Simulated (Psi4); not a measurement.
# GeH3Cl (chlorogermane) at PBE/def2-TZVP

What is the energy change on altering one bond length of GeH3Cl (chlorogermane) at PBE/def2-TZVP? 

The results are computed with Psi4 1.11.

5 further runs of the same task are left out: 5 that didn't finish.

**Experimental background.**

The values here refer to the free GeH₃Cl molecule, a symmetric top of C₃ᵥ symmetry, and all are compiled values from reference works. The Ge–Cl bond length is 2.150 Å, from infrared and microwave spectroscopy of the gas [3]. The total electric dipole moment in the gas phase is 2.13 ± 0.02 D [2].

Vibrational spectroscopy of the gas gives all six fundamentals, three of species a₁ and three doubly degenerate ones of species e. The Ge–H stretches lie at 2121 cm⁻¹ (ν₁, a₁) and 2129.1 cm⁻¹ (ν₄, e) [1]. The GeH₃ deformations follow at 848 cm⁻¹ (ν₂, a₁) and 874.7 cm⁻¹ (ν₅, e), and the GeH₃ rock at 603.9 cm⁻¹ (ν₆, e) [1]. The lowest fundamental, mainly the Ge–Cl stretch, is at 423 cm⁻¹ (ν₃, a₁) [1]. The two Ge–H stretches are thus only about 8 cm⁻¹ apart, with the degenerate one higher, while the two deformations differ by about 27 cm⁻¹ in the same order.

These are observed fundamentals, and anharmonicity places the two Ge–H stretches some tens of cm⁻¹ below the corresponding harmonic frequencies, with much smaller effects expected for the Ge–Cl stretch. The compiled values suit a general check of a calculation better than a fine test.

Sources

[1] a printed reference work, on vibrational frequencies of small polyatomic molecules
[2] a printed reference work, on gas-phase electric dipole moments of inorganic molecules
[3] a printed reference work, on gas-phase molecular structures, bond lengths and angles

This is context; the session makes no direct comparison.

## (1) The molecule

GeH3Cl: 5 atoms, total charge 0, spin state singlet. As SMILES, `[Cl][GeH3]`. The coordinates come from a PBE0-D4/def2-TZVP relaxation.

Bond lengths: Cl1–Ge2 2.155 Å, Ge2–H3 1.532 Å, Ge2–H4 1.532 Å, Ge2–H5 1.532 Å. Angles: Cl1–Ge2–H3 107.1°, Cl1–Ge2–H4 107.1°, Cl1–Ge2–H5 107.1°, H3–Ge2–H4 111.7°, H3–Ge2–H5 111.7°, H4–Ge2–H5 111.7°.

## (2) A single-point energy at PBE/def2-TZVP

File clgeh3.json:

```json
{
 "schema_name": "qcschema_input",
 "schema_version": 1,
 "molecule": {
  "schema_name": "qcschema_molecule",
  "schema_version": 2,
  "symbols": ["Cl", "Ge", "H", "H", "H"],
  "geometry": [-3.54474826, -0.04743213, 1.21188136, 0.30575769, -0.02626719, -0.1145174, 0.30311207, 1.24003828, -2.71761514, 1.16974047, -2.78488939, -0.26569549, 1.86043537, 1.47946658, 1.80790098],
  "molecular_charge": 0,
  "molecular_multiplicity": 1,
  "fix_symmetry": "c1",
  "fix_com": true,
  "fix_orientation": true
 },
 "driver": "energy",
 "model": {
  "method": "pbe",
  "basis": "def2-TZVP"
 },
 "keywords": {
  "puream": true,
  "e_convergence": 1e-09,
  "d_convergence": 1e-08,
  "scf_type": "pk",
  "dft_radial_points": 99,
  "dft_spherical_points": 590,
  "scf_properties": ["LOWDIN_CHARGES", "MAYER_INDICES", "DIPOLE"]
 }
}
```

Command:

```console
$ psi4 --qcschema clgeh3.json -n 1 --memory 1600MB
```

stdout, cut to the lines that bear on the results:

```text
[...]
  Running in c1 symmetry.
[...]
  Nuclear repulsion =  176.393822154375727
[...]
  Multiplicity = 1
[...]
  Nalpha       = 26
  Nbeta        = 26
[...]
    Number of basis functions: 103
[...]
   @RKS iter   1: -2536.68330012492652   -1.14988e+00   3.17899e-02 ADIIS/DIIS
[...]
   @RKS iter  12: -2538.53654262815871   -5.00222e-12   4.13170e-09 DIIS
[...]
    Orbital Energies [Eh]
    ---------------------
    Doubly Occupied:
       1A   -397.088116     2A   -100.646352     3A    -49.195155
       4A    -43.809195     5A    -43.807641     6A    -43.807641
       7A     -9.161137     8A     -6.982507     9A     -6.975120
      10A     -6.975120    11A     -5.999934    12A     -4.218337
      13A     -4.213437    14A     -4.213437    15A     -1.124729
      16A     -1.121757    17A     -1.121757    18A     -1.118378
      19A     -1.118378    20A     -0.740137    21A     -0.518008
      22A     -0.342025    23A     -0.339634    24A     -0.339624
      25A     -0.271669    26A     -0.271666
[...]
  @RKS Final Energy: -2538.53654262815871
   => Energetics <=
    Nuclear Repulsion Energy =            176.3938221543757265
    One-Electron Energy =               -3883.1723679672140861
    Two-Electron Energy =                1276.1203258575771997
    DFT Exchange-Correlation Energy =    -107.8783226728976103
    Empirical Dispersion Energy =           0.0000000000000000
    VV10 Nonlocal Energy =                  0.0000000000000000
    Total Energy =                      -2538.5365426281587133
[...]
 Multipole Moments:
 ------------------------------------------------------------------------------------
     Multipole            Electronic (a.u.)      Nuclear  (a.u.)        Total (a.u.)
 ------------------------------------------------------------------------------------
 L = 1.  Multiply by 2.5417464519 to convert [e a0] to [Debye]
 Dipole X            :         47.8307887          -47.1431864            0.6876023
 Dipole Y            :          1.7160299           -1.7122808            0.0037491
 Dipole Z            :        -15.9989470           15.7620167           -0.2369303
 Magnitude           :                                                    0.7272874
[...]
```

The result, in JSON:

```text
{
 "driver": "energy",
 "model": {
  "method": "pbe",
  "basis": "def2-TZVP"
 },
 "success": true,
 "return_result": -2538.5365426281587,
 "properties": {
  "calcinfo_nbasis": 103,
  "calcinfo_nmo": 103,
  "calcinfo_nalpha": 26,
  "calcinfo_nbeta": 26,
  "calcinfo_natom": 5,
  "nuclear_repulsion_energy": 176.39382215437573,
  "return_energy": -2538.5365426281587,
  "scf_one_electron_energy": -3883.172367967214,
  "scf_two_electron_energy": 1276.1203258575772,
  "scf_xc_energy": -107.87832267289761,
  "scf_dipole_moment": [0.6876023182710327, 0.003749053606365127, -0.23693031682341648],
  "scf_total_energy": -2538.5365426281587,
  "scf_iterations": 12
 }
}
```

Wall time 19 s (1 thread of Intel Xeon Platinum 8375C at 2.90GHz (Ice Lake), shared host); peak memory 0.69 GiB.

## (3) The distorted shape: energy and forces at PBE/def2-TZVP

File calc.py:

```python
import psi4

psi4.set_memory(1600000000)
psi4.set_num_threads(1)
psi4.set_output_file('psi4.out', False)

molecule = psi4.geometry("""
0 1
Cl    -2.863033    -0.981253    -0.579451
Ge    -0.825433    -0.970053    -1.281351
H     -0.826833    -0.299953    -2.658851
H     -0.368233    -2.429853    -1.361351
H      0.984500     0.782900     0.956700
symmetry c1
no_reorient
no_com
""")

options = {'basis': 'def2-TZVP', 'puream': True, 'e_convergence': 1e-09, 'd_convergence': 1e-08, 'scf_type': 'pk', 'dft_radial_points': 99, 'dft_spherical_points': 590}
psi4.set_options(options)

e_tot, wfn = psi4.gradient("pbe", return_wfn=True)
psi4.oeprop(wfn, "LOWDIN_CHARGES", "MULLIKEN_CHARGES", "DIPOLE")
print('gradient / Eh bohr^-1')
print(e_tot.np.round(6))
print(f'energy = {wfn.energy():.10f} Eh')
for k, v in sorted(psi4.core.scalar_variables().items()):
    print(f'{k:45s} {v:18.10f}')
```

Command:

```console
$ python calc.py
```

psi4.out, cut to the lines that bear on the results:

```text
[...]
  Running in c1 symmetry.
[...]
  Nuclear repulsion =  169.187762818737468
[...]
  Multiplicity = 1
[...]
  Nalpha       = 26
  Nbeta        = 26
[...]
    Number of basis functions: 103
[...]
   @RKS iter   1: -2536.03405491531066   -7.39650e-01   3.26798e-02 ADIIS/DIIS
[...]
   @RKS iter  20: -2538.39330357805738   -4.18368e-11   9.47102e-09 DIIS
[...]
  @RKS Final Energy: -2538.39330357805738
   => Energetics <=
    Nuclear Repulsion Energy =            169.1877628187374683
    One-Electron Energy =               -3867.4730645886165803
    Two-Electron Energy =                1267.6126641110963646
    DFT Exchange-Correlation Energy =    -107.7206659192750067
    Empirical Dispersion Energy =           0.0000000000000000
    VV10 Nonlocal Energy =                  0.0000000000000000
    Total Energy =                      -2538.3933035780573846
[...]
  -Total Gradient:
     Atom            X                  Y                   Z
    ------   -----------------  -----------------  -----------------
       1        0.000206756851    -0.000525368097    -0.000933887449
       2       -0.006762103615    -0.011512321455    -0.016495899223
       3       -0.001347535117    -0.006249196574     0.004629892050
       4       -0.004018722576     0.006147836840    -0.002915105992
       5        0.011922206419     0.012138697435     0.015714210042
[...]
 Multipole Moments:
 ------------------------------------------------------------------------------------
     Multipole            Electronic (a.u.)      Nuclear  (a.u.)        Total (a.u.)
 ------------------------------------------------------------------------------------
 L = 1.  Multiply by 2.5417464519 to convert [e a0] to [Debye]
 Dipole X            :        142.3196168         -142.2887862            0.0308306
 Dipole Y            :         93.4003473          -93.8625133           -0.4621661
 Dipole Z            :        101.1194871         -101.8891213           -0.7696342
 Magnitude           :                                                    0.8982677
[...]
```

The script printed:

```text
gradient / Eh bohr^-1
[[ 0.000207 -0.000525 -0.000934]
 [-0.006762 -0.011512 -0.016496]
 [-0.001348 -0.006249  0.00463 ]
 [-0.004019  0.006148 -0.002915]
 [ 0.011922  0.012139  0.015714]]
energy = -2538.3933035781 Eh
CURRENT ENERGY                                  -2538.3933035781
CURRENT REFERENCE ENERGY                        -2538.3933035781
DD SOLVATION ENERGY                                 0.0000000000
DFT FUNCTIONAL TOTAL ENERGY                     -2538.3933035781
DFT TOTAL ENERGY                                -2538.3933035781
DFT VV10 ENERGY                                     0.0000000000
DFT XC ENERGY                                    -107.7206659193
GRID ELECTRONS ALPHA                               25.9999998621
GRID ELECTRONS BETA                                25.9999998621
GRID ELECTRONS TOTAL                               51.9999997242
NUCLEAR REPULSION ENERGY                          169.1877628187
ONE-ELECTRON ENERGY                             -3867.4730645886
PCM POLARIZATION ENERGY                             0.0000000000
PE ENERGY                                           0.0000000000
SCF ITERATION ENERGY                            -2538.3933035781
SCF ITERATIONS                                     20.0000000000
SCF TOTAL ENERGY                                -2538.3933035781
TWO-ELECTRON ENERGY                              1267.6126641111
XC GRID RADIAL POINTS                              99.0000000000
XC GRID SPHERICAL POINTS                          590.0000000000
XC GRID TOTAL POINTS                           277425.0000000000
```

Run time: 39 s. Hardware: 1 thread of Intel Xeon Platinum 8375C at 2.90GHz (Ice Lake), shared host; peak memory 0.68 GiB.

## (4) Summary of results

Level: PBE/def2-TZVP.

```
                                                          quantity           value
                                         first shape: total energy  -2538.53654 Eh
                                        first shape: dipole moment          1.85 D
                                          first shape: HOMO energy        -7.39 eV
                                          first shape: LUMO energy        -1.20 eV
                                        first shape: HOMO–LUMO gap         6.19 eV
                                     distorted shape: total energy  -2538.39330 Eh
                                    distorted shape: dipole moment          2.28 D
                                      distorted shape: HOMO energy        -5.95 eV
                                      distorted shape: LUMO energy        -4.85 eV
                                    distorted shape: HOMO–LUMO gap         1.10 eV
                         distorted shape: largest force on an atom      1.191 eV/Å
energy change with the Ge2–H5 bond stretched from 1.532 to 3.370 Å        3.898 eV
```

**Reading.** One bond (distorted shape) is far stretched, which a spin-restricted single reference describes badly; a broken-symmetry solution may lie lower. With the Ge2–H5 bond stretched from 1.532 to 3.370 Å the energy rises by 3.90 eV (90 kcal/mol). The first shape isn't relaxed at this level, so the change isn't measured from a minimum. A restricted reference can't describe the breaking bond well at this length.
